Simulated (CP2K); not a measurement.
# GeCl2 (SMILES Cl[Ge]Cl) at PM3

Aim: the vertical ionisation energy of GeCl2 at PM3, from 2 runs. 

The results are computed with CP2K 2026.2.

1 further run of the same task is left out (it didn't finish).

**Experimental background.**

The values below come from reference works and concern the single bent molecule, in the gas except where a matrix is named.

Gas electron diffraction gives a Ge–Cl bond length of 2.183 Å and a Cl–Ge–Cl angle of 100.3° [2]. Both are thermal averages. Vibrational averaging makes the diffraction distance longer than the equilibrium distance r_e, by roughly 0.01 Å here, so it does not allow a direct test of r_e at the level of thousandths of an ångström.

For the ¹A₁ ground state in the gas, the symmetric stretch ν₁ is 391 cm⁻¹ and the bend ν₂ is 159 cm⁻¹ [3]. Raman spectra of the molecule isolated in solid N₂ at 5 K give ν₁ = 390 cm⁻¹ and ν₃ = 362 cm⁻¹ [4]. The ν₃ value thus belongs to a molecule perturbed by its host and is a looser guide to the free one.

The origin T₀₀ of the transition from ¹A₁ to the triplet ³B₁ lies at 22315.0 cm⁻¹ [3]. It connects vibrational ground levels, so its counterpart is an adiabatic singlet–triplet separation with zero-point energies included, not a vertical excitation.

The enthalpy of formation of the gas from the elements at 298 K is −171 ± 5 kJ/mol [1], which allows a check on energies only to within that margin.

Sources

[1] a printed reference work, on enthalpies of formation of free radicals
[2] a printed reference work, on gas-phase molecular structures, bond lengths and angles
[3] a printed reference work, on spectroscopy of triatomic heavy carbene analogs
[4] a printed reference work, on Raman vibrational frequencies of matrix-isolated small molecules

This is context; the session makes no direct comparison.

## 1. The system as given

GeCl2: 3 atoms, total charge 0, spin state singlet. SMILES: `Cl[Ge]Cl`. The coordinates come from a PBE0-D4/def2-TZVP relaxation.

Bond lengths: Cl1–Ge2 2.182 Å, Ge2–Cl3 2.182 Å. Angles: Cl1–Ge2–Cl3 100.0°.

## 2. The energy at PM3

The input, run.inp:

```
&FORCE_EVAL
   METHOD Quickstep
   &DFT
      ! Quickstep
      &QS
         METHOD PM3
         EPS_DEFAULT 1.0E-10
         &SE
            &COULOMB
               CUTOFF [angstrom] 50
               RC_RANGE [angstrom] 0
            &END COULOMB
            &EXCHANGE
               CUTOFF [angstrom] 50
               RC_RANGE [angstrom] 0
            &END EXCHANGE
         &END SE
      &END QS
      ! cluster boundary conditions
      &POISSON
         PERIODIC NONE
         POISSON_SOLVER ANALYTIC
      &END POISSON
      &SCF
         SCF_GUESS ATOMIC
         EPS_SCF 1.0E-06
         MAX_SCF 150
         ADDED_MOS 8
         &DIAGONALIZATION
            ALGORITHM STANDARD
         &END DIAGONALIZATION
         &MIXING
            METHOD DIRECT_P_MIXING
            ALPHA 0.4
         &END MIXING
      &END SCF
      &PRINT
         &MOMENTS
            PERIODIC F
            REFERENCE COM
            MAX_MOMENT 1
         &END MOMENTS
         &MO ON
            ENERGIES T
            OCCUPATION_NUMBERS T
            NDIGITS 6
            &EACH
               QS_SCF 0
            &END EACH
            ADD_LAST NUMERIC
         &END MO
         &HIRSHFELD OFF
         &END HIRSHFELD
      &END PRINT
   &END DFT
   ! atoms, cell and kinds
   &SUBSYS
      &CELL
         ABC 8.9 11.3 9.3
         PERIODIC NONE
      &END CELL
      &COORD
         Cl    -0.065420    -1.681680     0.422740
         Ge    -0.421210     0.067170    -0.832020
         Cl     0.486630     1.614500     0.409270
      &END COORD
      &TOPOLOGY
         &CENTER_COORDINATES
         &END CENTER_COORDINATES
      &END TOPOLOGY
   &END SUBSYS
&END FORCE_EVAL

&GLOBAL
   PROJECT run
   RUN_TYPE ENERGY
   PRINT_LEVEL MEDIUM
&END GLOBAL
```

On the command line:

```
$ OMP_NUM_THREADS=1 cp2k.psmp -i run.inp > run.out 2>&1
```

Standard output (excerpt; [...] marks lines left out):

```text
CP2K| version string:                                       CP2K version 2026.2
[...]
 GLOBAL| Method name                                                        CP2K
[...]
 GLOBAL| Run type                                                         ENERGY
[...]
 *** WARNING in qs_environment.F:2210 :: More added MOs requested than     ***
 *** available. The full set of unoccupied MOs will be used. Use           ***
 *** 'ADDED_MOS -1' to always use all available MOs and to get rid of this ***
[...]
                             - Atoms:                                          3
[...]
                             - Spherical basis functions:                     12
[...]
 Number of electrons:                                                         18
[...]
     1 P_Mix/Diag. 0.40E+00    0.0     0.80917098       -24.7153713410 -2.47E+01
[...]
    20 DIIS/Diag.  0.32E-06    0.0     0.00000077       -26.5027685071 -8.14E-12
  *** SCF run converged in    20 steps ***
  Core-core repulsion energy [eV]:                            494.52801298899783
  Core Hamiltonian energy [eV]:                             -1082.58715749801695
  Two-electron integral energy [eV]:                         -266.23572519844646
  Electronic energy [eV]:                                   -1215.70502009724032
  Total energy [eV]:                                         -721.17700710824238
  Atomic reference energy [eV]:                               720.80083418652441
  Heat of formation [kcal/mol]:                                -8.67475434164126
[...]
 SE_DIPOLE| Moment [Debye]          1.65050926      -0.26315256       3.26023164
 SE_DIPOLE| Derivative [a.u.]       0.00000000       0.00000000       0.00000000
 ENERGY| Total FORCE_EVAL ( QS ) energy [hartree]            -26.502768507103411
[...]
```

It took 1.2 s on 1 thread of Intel Xeon at 2.70GHz, shared host; peak memory 0.26 GiB.

## 3. The doublet cation, same level

The input, job.inp:

```
&GLOBAL
  PROJECT_NAME job
  RUN_TYPE ENERGY
  PRINT_LEVEL MEDIUM
&END GLOBAL

&FORCE_EVAL
  METHOD Quickstep
  &DFT
    CHARGE 1
    MULTIPLICITY 2
    UKS T
    # Quickstep
    &QS
      METHOD PM3
      EPS_DEFAULT 1.0E-10
      &SE
        &COULOMB
          CUTOFF [angstrom] 50
          RC_RANGE [angstrom] 0
        &END COULOMB
        &EXCHANGE
          CUTOFF [angstrom] 50
          RC_RANGE [angstrom] 0
        &END EXCHANGE
      &END SE
    &END QS
    &POISSON
      PERIODIC NONE
      POISSON_SOLVER ANALYTIC
    &END POISSON
    # SCF settings
    &SCF
      SCF_GUESS ATOMIC
      EPS_SCF 1.0E-06
      MAX_SCF 150
      ADDED_MOS 8
      &DIAGONALIZATION
        ALGORITHM STANDARD
      &END DIAGONALIZATION
      &MIXING
        METHOD DIRECT_P_MIXING
        ALPHA 0.4
      &END MIXING
    &END SCF
    # extra output
    &PRINT
      &MOMENTS
        PERIODIC F
        REFERENCE COM
        MAX_MOMENT 1
      &END MOMENTS
      &MO ON
        ENERGIES T
        OCCUPATION_NUMBERS T
        NDIGITS 6
        &EACH
          QS_SCF 0
        &END EACH
        ADD_LAST NUMERIC
      &END MO
      &HIRSHFELD OFF
      &END HIRSHFELD
    &END PRINT
  &END DFT
  &SUBSYS
    # vacuum box
    &CELL
      ABC 8.9 11.3 9.3
      PERIODIC NONE
    &END CELL
    &COORD
      Cl    -0.065420    -1.681680     0.422740
      Ge    -0.421210     0.067170    -0.832020
      Cl     0.486630     1.614500     0.409270
    &END COORD
    &TOPOLOGY
      &CENTER_COORDINATES
      &END CENTER_COORDINATES
    &END TOPOLOGY
  &END SUBSYS
&END FORCE_EVAL
```

On the command line:

```
$ OMP_NUM_THREADS=1 cp2k.psmp -i job.inp -o job.out
```

Standard output (excerpt; [...] marks lines left out):

```text
CP2K| version string:                                       CP2K version 2026.2
[...]
 GLOBAL| Method name                                                        CP2K
[...]
 GLOBAL| Run type                                                         ENERGY
[...]
 *** WARNING in qs_environment.F:2191 :: More ADDED_MOs requested for beta ***
 *** spin than available.                                                  ***
 *** WARNING in qs_environment.F:2210 :: More added MOs requested than     ***
 *** available. The full set of unoccupied MOs will be used. Use           ***
 *** 'ADDED_MOS -1' to always use all available MOs and to get rid of this ***
[...]
                             - Atoms:                                          3
[...]
                             - Spherical basis functions:                     12
[...]
 Number of electrons:                                                          9
[...]
     1 P_Mix/Diag. 0.40E+00    0.0     0.37919084       -24.0411340798 -2.40E+01
[...]
    24 DIIS/Diag.  0.14E-06    0.0     0.00000063       -26.1625973900 -3.16E-12
  *** SCF run converged in    24 steps ***
  Core-core repulsion energy [eV]:                            494.52801298899783
  Core Hamiltonian energy [eV]:                             -1041.28064775606458
  Two-electron integral energy [eV]:                         -330.33569099612919
  Electronic energy [eV]:                                   -1206.44849325412929
  Total energy [eV]:                                         -711.92048026513135
  Atomic reference energy [eV]:                               720.80083418652441
  Heat of formation [kcal/mol]:                               204.78584259361980
[...]
 SE_DIPOLE| Moment [Debye]          1.74708797      -0.27863306       3.45102928
 SE_DIPOLE| Derivative [a.u.]       0.00000000       0.00000000       0.00000000
 ENERGY| Total FORCE_EVAL ( QS ) energy [hartree]            -26.162597390047903
[...]
```

Wall time 1.2 s (1 thread of Intel Xeon at 2.70GHz, shared host); peak memory 0.26 GiB.

## 4. Summary of results

At PM3:

```
                                          quantity           value
                       singlet GeCl2: total energy    -26.50277 Eh
                      singlet GeCl2: dipole moment          3.66 D
                        singlet GeCl2: HOMO energy        -9.51 eV
                        singlet GeCl2: LUMO energy        -3.47 eV
                      singlet GeCl2: HOMO–LUMO gap         6.05 eV
                  singlet GeCl2: heat of formation   -8.7 kcal/mol
                      doublet cation: total energy    -26.16260 Eh
doublet cation: HOMO energy (highest over α and β)       -14.89 eV
 doublet cation: LUMO energy (lowest over α and β)        -8.91 eV
                 doublet cation: heat of formation  204.8 kcal/mol
vertical ionisation energy (to the doublet cation)        9.257 eV
```

The vertical ionisation energy comes to 9.26 eV (213 kcal/mol).
